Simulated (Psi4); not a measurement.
**One shape, several levels: GeH3Cl (chlorogermane)**

We compute a comparison of 4 runs (SCS-MP2/def2-SV(P), AQCC/jun-cc-pVDZ) of GeH3Cl (chlorogermane). 

The calculation is run with Psi4 1.11.

5 further runs of the same task are left out: 4 that didn't finish, 1 set aside as unsound or not needed.

**Experimental background.**

The values here refer to the free GeH₃Cl molecule, a symmetric top of C₃ᵥ symmetry, and all are compiled values from reference works. The Ge–Cl bond length is 2.150 Å, from infrared and microwave spectroscopy of the gas [3]. The total electric dipole moment in the gas phase is 2.13 ± 0.02 D [2].

Vibrational spectroscopy of the gas gives all six fundamentals, three of species a₁ and three doubly degenerate ones of species e. The Ge–H stretches lie at 2121 cm⁻¹ (ν₁, a₁) and 2129.1 cm⁻¹ (ν₄, e) [1]. The GeH₃ deformations follow at 848 cm⁻¹ (ν₂, a₁) and 874.7 cm⁻¹ (ν₅, e), and the GeH₃ rock at 603.9 cm⁻¹ (ν₆, e) [1]. The lowest fundamental, mainly the Ge–Cl stretch, is at 423 cm⁻¹ (ν₃, a₁) [1]. The two Ge–H stretches are thus only about 8 cm⁻¹ apart, with the degenerate one higher, while the two deformations differ by about 27 cm⁻¹ in the same order.

These are observed fundamentals, and anharmonicity places the two Ge–H stretches some tens of cm⁻¹ below the corresponding harmonic frequencies, with much smaller effects expected for the Ge–Cl stretch. The compiled values suit a general check of a calculation better than a fine test.

Sources

[1] a printed reference work, on vibrational frequencies of small polyatomic molecules
[2] a printed reference work, on gas-phase electric dipole moments of inorganic molecules
[3] a printed reference work, on gas-phase molecular structures, bond lengths and angles

The runs below aren't set against these values.

### 1 The system as given

GeH3Cl has 5 atoms, charge 0, and is taken as a singlet. SMILES: `[Cl][GeH3]`. The coordinates come from a PBE0-D4/def2-TZVP relaxation.

Bond lengths: Cl1–Ge2 2.155 Å, Ge2–H3 1.532 Å, Ge2–H4 1.532 Å, Ge2–H5 1.532 Å. Angles: Cl1–Ge2–H3 107.1°, Cl1–Ge2–H4 107.1°, Cl1–Ge2–H5 107.1°, H3–Ge2–H4 111.7°, H3–Ge2–H5 111.7°, H4–Ge2–H5 111.7°.

### 2 The energy at SCS-MP2/def2-SV(P) (sfX2C, fitted SCF) (run 1)

calc.py

```python
import psi4

psi4.set_memory(1600000000)
psi4.set_num_threads(1)
psi4.set_output_file('output.dat', False)

m = psi4.geometry("""
0 1
Cl    -1.875800    -0.025100     0.641300
Ge     0.161800    -0.013900    -0.060600
H      0.160400     0.656200    -1.438100
H      0.619000    -1.473700    -0.140600
H      0.984500     0.782900     0.956700
symmetry c1
no_reorient
no_com
""")

psi4.set_options({
    'reference': 'rhf',
    'freeze_core': True,
    'mp2_type': 'conv',
    'relativistic': 'x2c',
})

energy_value = psi4.energy("scs-mp2/def2-SV(P)", molecule=m)
print('E =', round(energy_value, 9))
```

Run with:

```
python calc.py
```

output.dat:

```text
[...]
  Running in c1 symmetry.
[...]
  Nuclear repulsion =  176.393821920947829
[...]
  Multiplicity = 1
[...]
  Nalpha       = 26
  Nbeta        = 26
[...]
    Number of basis functions: 56
[...]
    WARNING: The X2C and Dirac Hamiltonians have substatially different eigenvalues!
             This is probably caused by the recontraction of the basis set.
[...]
   @RHF iter   1: -2553.55146546952392   -3.04349e+00   3.66898e-02 DIIS/ADIIS
[...]
   @RHF iter  11: -2554.60945342194645   -4.09273e-12   2.06535e-09 DIIS
[...]
    Orbital Energies [Eh]
    ---------------------
    Doubly Occupied:
       1A   -409.964754     2A   -105.174774     3A    -53.437291
       4A    -46.805939     5A    -46.804937     6A    -46.804937
       7A    -10.616167     8A     -8.030626     9A     -8.027900
      10A     -8.027900    11A     -7.405999    12A     -5.277249
      13A     -5.273854    14A     -5.273854    15A     -1.663250
      16A     -1.660092    17A     -1.660092    18A     -1.655158
      19A     -1.655158    20A     -1.076684    21A     -0.746515
      22A     -0.516813    23A     -0.516802    24A     -0.500554
      25A     -0.437371    26A     -0.437366
[...]
  @RHF Final Energy: -2554.60945342194645
   => Energetics <=
    Nuclear Repulsion Energy =            176.3938219209478291
    One-Electron Energy =               -3903.1024774358211289
    Two-Electron Energy =                1172.0992020929270439
    Total Energy =                      -2554.6094534219464549
[...]
 Multipole Moments:
 ------------------------------------------------------------------------------------
     Multipole            Electronic (a.u.)      Nuclear  (a.u.)        Total (a.u.)
 ------------------------------------------------------------------------------------
 L = 1.  Multiply by 2.5417464519 to convert [e a0] to [Debye]
 Dipole X            :         47.9612495          -47.1431866            0.8180629
 Dipole Y            :          1.7167366           -1.7122808            0.0044557
 Dipole Z            :        -16.0439173           15.7620166           -0.2819006
 Magnitude           :                                                    0.8652830
[...]
	SCS-MP2 Total Energy (a.u.)        : -2554.93859514492306
	SOS-MP2 Total Energy (a.u.)        : -2554.93040473262590
	SCSN-MP2 Total Energy (a.u.)       : -2554.78305440813710
[...]
	SOS-PI-MP2 Total Energy (a.u.)     : -2554.95509329498555
[...]
	MP2 Total Energy (a.u.)            : -2554.95497596951782
[...]
```

The script printed:

```text
E = -2554.938595145
```

It took 2.9 s on 1 thread of Intel Xeon Platinum 8488C (Sapphire Rapids), shared host; peak memory 0.23 GiB.

### 3 A single-point energy at AQCC/jun-cc-pVDZ (DKH3, Cholesky decomposition) (run 2)

job.py

```python
import psi4

psi4.set_memory('1600 MB')
psi4.set_num_threads(1)
psi4.core.set_output_file('run.log', False)

mol = psi4.geometry("""
0 1
Cl
Ge 1 2.155134
H 2 1.531843 1 107.11447
H 2 1.531812 3 111.72742 1 117.00925
H 2 1.53187 4 111.72076 3 -125.98986
""")

options = {'freeze_core': True, 'scf_type': 'cd', 'print': 2, 'relativistic': 'dkh', 'dkh_order': 3}
psi4.set_options(options)

e = psi4.energy('aqcc/jun-cc-pVDZ')
print(f'total energy {e:.8f} hartree = {e * 27.211386:.5f} eV')
```

Run with:

```
python job.py
```

run.log:

```text
[...]
  Running in c1 symmetry.
[...]
  Nuclear repulsion =  176.393821016206658
[...]
  Multiplicity = 1
[...]
  Nalpha       = 26
  Nbeta        = 26
[...]
   @RHF iter   1: -2553.58192864052398   -3.70885e+00   1.55071e-02 ADIIS/DIIS
[...]
   @RHF iter  10: -2554.15472578126446   -4.13820e-11   7.54906e-09 DIIS
[...]
    Orbital Energies [Eh]
    ---------------------
    Doubly Occupied:
       1A   -409.769454     2A   -105.203633     3A    -53.434270
       4A    -46.883999     5A    -46.883116     6A    -46.883116
       7A    -10.616074     8A     -8.031434     9A     -8.028722
      10A     -8.028722    11A     -7.435859    12A     -5.306830
      13A     -5.303271    14A     -5.303162    15A     -1.690193
      16A     -1.686440    17A     -1.686435    18A     -1.681368
      19A     -1.681309    20A     -1.086877    21A     -0.750201
      22A     -0.519273    23A     -0.519263    24A     -0.506639
      25A     -0.442289    26A     -0.442284
[...]
  @RHF Final Energy: -2554.15472578126446
   => Energetics <=
    Nuclear Repulsion Energy =            176.3938210162066582
    One-Electron Energy =               -3901.4886288048219285
    Two-Electron Energy =                1170.9400820073506111
    Total Energy =                      -2554.1547257812644602
[...]
 Multipole Moments:
 ------------------------------------------------------------------------------------
     Multipole            Electronic (a.u.)      Nuclear  (a.u.)        Total (a.u.)
 ------------------------------------------------------------------------------------
 L = 1.  Multiply by 2.5417464519 to convert [e a0] to [Debye]
 Dipole X            :         -0.0002301            0.0001564           -0.0000737
 Dipole Y            :         -0.0001573            0.0001441           -0.0000132
 Dipole Z            :          2.6641794           -1.7035761            0.9606033
 Magnitude           :                                                    0.9606033
[...]
      Number of basis functions:        68
[...]
      * SCS-MP2 total energy:                -2554.412787432183
[...]
      * MP2 total energy:                    -2554.412758479116
[...]
```

Standard output:

```text
total energy -2554.44800105 hartree = -69510.07057 eV
```

It took 32 s on 1 thread of Intel Xeon Platinum 8488C (Sapphire Rapids), shared host; peak memory 0.47 GiB.

### 4 The energy at AQCC/jun-cc-pVDZ (DKH3, density fitting) (run 3)

clgeh3.xyz

```xyz
5
ClGeH3
Cl    -1.875800    -0.025100     0.641300
Ge     0.161800    -0.013900    -0.060600
H      0.160400     0.656200    -1.438100
H      0.619000    -1.473700    -0.140600
H      0.984500     0.782900     0.956700
```

clgeh3.py

```python
import psi4

psi4.set_memory(1600000000)
psi4.set_num_threads(1)
psi4.set_output_file('psi4.out', False)

with open('clgeh3.xyz') as f:
    atoms = ''.join(f.readlines()[2:])
mol = psi4.geometry('0 1\n' + atoms + '')

psi4.set_options({
    'basis': 'jun-cc-pVDZ',
    'freeze_core': True,
    'relativistic': 'dkh',
    'dkh_order': 3,
})

energy_value = psi4.energy("aqcc", molecule=mol)
print(f'total energy {energy_value:.8f} hartree = {energy_value * 27.211386:.5f} eV')
```

Run with:

```
python clgeh3.py
```

psi4.out:

```text
[...]
  Running in c1 symmetry.
[...]
  Nuclear repulsion =  176.393821920947829
[...]
  Multiplicity = 1
[...]
  Nalpha       = 26
  Nbeta        = 26
[...]
    Number of basis functions: 68
[...]
   @RHF iter   1: -2553.58329131977234   -3.70893e+00   1.55065e-02 ADIIS/DIIS
[...]
   @RHF iter  10: -2554.15609911269439   -4.32010e-11   7.54778e-09 DIIS
[...]
    Orbital Energies [Eh]
    ---------------------
    Doubly Occupied:
       1A   -409.769458     2A   -105.203625     3A    -53.434255
       4A    -46.883937     5A    -46.883050     6A    -46.883050
       7A    -10.616069     8A     -8.031427     9A     -8.028715
      10A     -8.028715    11A     -7.435833    12A     -5.306848
      13A     -5.303299    14A     -5.303299    15A     -1.690281
      16A     -1.686418    17A     -1.686418    18A     -1.681384
      19A     -1.681384    20A     -1.086870    21A     -0.750194
      22A     -0.519268    23A     -0.519257    24A     -0.506633
      25A     -0.442275    26A     -0.442269
[...]
  @RHF Final Energy: -2554.15609911269439
   => Energetics <=
    Nuclear Repulsion Energy =            176.3938219209478291
    One-Electron Energy =               -3901.4913779656872066
    Two-Electron Energy =                1170.9414569320454120
    Total Energy =                      -2554.1560991126943918
[...]
 Multipole Moments:
 ------------------------------------------------------------------------------------
     Multipole            Electronic (a.u.)      Nuclear  (a.u.)        Total (a.u.)
 ------------------------------------------------------------------------------------
 L = 1.  Multiply by 2.5417464519 to convert [e a0] to [Debye]
 Dipole X            :          2.5186312           -1.6106042            0.9080269
 Dipole Y            :          0.0137332           -0.0087801            0.0049531
 Dipole Z            :         -0.8679055            0.5550220           -0.3128835
 Magnitude           :                                                    0.9604340
[...]
      * SCS-MP2 total energy:                -2554.414171248568
[...]
      * MP2 total energy:                    -2554.414141577521
[...]
```

The script printed:

```text
total energy -2554.44938864 hartree = -69510.10833 eV
```

Run time: 19 s. Hardware: 1 thread of Intel Xeon Platinum 8488C (Sapphire Rapids), shared host; peak memory 0.45 GiB.

### 5 A single-point energy at AQCC/jun-cc-pVDZ (density fitting) (run 4)

input.in

```
memory 1600 MB

molecule {
  0 1
  Cl
  Ge 1 R2
  H 2 R3 1 A3
  H 2 R4 3 A4 1 D4
  H 2 R5 4 A5 3 D5

  R2 = 2.155134
  R3 = 1.531843
  A3 = 107.11447
  R4 = 1.531812
  A4 = 111.72742
  D4 = 117.00925
  R5 = 1.53187
  A5 = 111.72076
  D5 = -125.98986
}

set {
  basis       jun-cc-pVDZ
  freeze_core true
}

energy_value, wavefunction = energy('aqcc', return_wfn=True)
```

Run with:

```
psi4 -n 1 input.in input.out
```

input.out:

```text
[...]
  Running in c1 symmetry.
[...]
  Nuclear repulsion =  176.393821016206658
[...]
  Multiplicity = 1
[...]
  Nalpha       = 26
  Nbeta        = 26
[...]
    Number of basis functions: 68
[...]
   @RHF iter   1: -2536.04407255121532   -3.69302e+00   1.57044e-02 DIIS/ADIIS
[...]
   @RHF iter  10: -2536.61989230978725   -4.27463e-11   7.66613e-09 DIIS
[...]
    Orbital Energies [Eh]
    ---------------------
    Doubly Occupied:
       1A   -405.332941     2A   -104.818061     3A    -52.234215
       4A    -46.323694     5A    -46.322769     6A    -46.322769
       7A    -10.546488     8A     -8.013606     9A     -8.010968
      10A     -8.010968    11A     -7.252447    12A     -5.229453
      13A     -5.225904    14A     -5.225904    15A     -1.698286
      16A     -1.694416    17A     -1.694416    18A     -1.689370
      19A     -1.689370    20A     -1.082673    21A     -0.744324
      22A     -0.520076    23A     -0.520065    24A     -0.508199
      25A     -0.443354    26A     -0.443348
[...]
  @RHF Final Energy: -2536.61989230978725
   => Energetics <=
    Nuclear Repulsion Energy =            176.3938210162066582
    One-Electron Energy =               -3882.8312555998436437
    Two-Electron Energy =                1169.8175422738495399
    Total Energy =                      -2536.6198923097872466
[...]
 Multipole Moments:
 ------------------------------------------------------------------------------------
     Multipole            Electronic (a.u.)      Nuclear  (a.u.)        Total (a.u.)
 ------------------------------------------------------------------------------------
 L = 1.  Multiply by 2.5417464519 to convert [e a0] to [Debye]
 Dipole X            :         -0.0002314            0.0001564           -0.0000750
 Dipole Y            :         -0.0002057            0.0001441           -0.0000616
 Dipole Z            :          2.6570114           -1.7035761            0.9534353
 Magnitude           :                                                    0.9534354
[...]
      * SCS-MP2 total energy:                -2536.877473273318
[...]
      * MP2 total energy:                    -2536.877388215297
[...]
```

It took 19 s on 1 thread of Intel Xeon Platinum 8488C (Sapphire Rapids), shared host; peak memory 0.45 GiB.

### 6 The series

```csv
run,level,integrals,integral approximation,energy (Eh),HOMO energy (eV),LUMO energy (eV),HOMO–LUMO gap (eV),wall time
1,"SCS-MP2/def2-SV(P) (sfX2C, fitted SCF)",df,program's default,-2554.938595,-11.90,3.37,15.27,2.9 s
2,"AQCC/jun-cc-pVDZ (DKH3, Cholesky decomposition)",cd,Cholesky,-2554.448001,-12.04,1.17,13.21,32 s
3,"AQCC/jun-cc-pVDZ (DKH3, density fitting)",df,program's default,-2554.449389,-12.03,1.17,13.20,19 s
4,AQCC/jun-cc-pVDZ (density fitting),df,program's default,-2536.912589,-12.06,1.18,13.25,19 s
```

### 7 Outcome

| quantity | value |
| --- | --- |
| run 4: total energy | -2536.91259 Eh |
| run 4: HOMO energy (Hartree–Fock orbitals) | -12.06 eV |
| run 4: LUMO energy (Hartree–Fock orbitals) | 1.18 eV |
| run 4: HOMO–LUMO gap (Hartree–Fock orbitals) | 13.25 eV |
| run 4: correlation energy (14 core orbitals frozen) | -292.7 mEh |

**Reading.** Some runs of one species differ in core potentials or relativity; totals across that change don't compare. All runs together took 72 s, the longest 32 s.
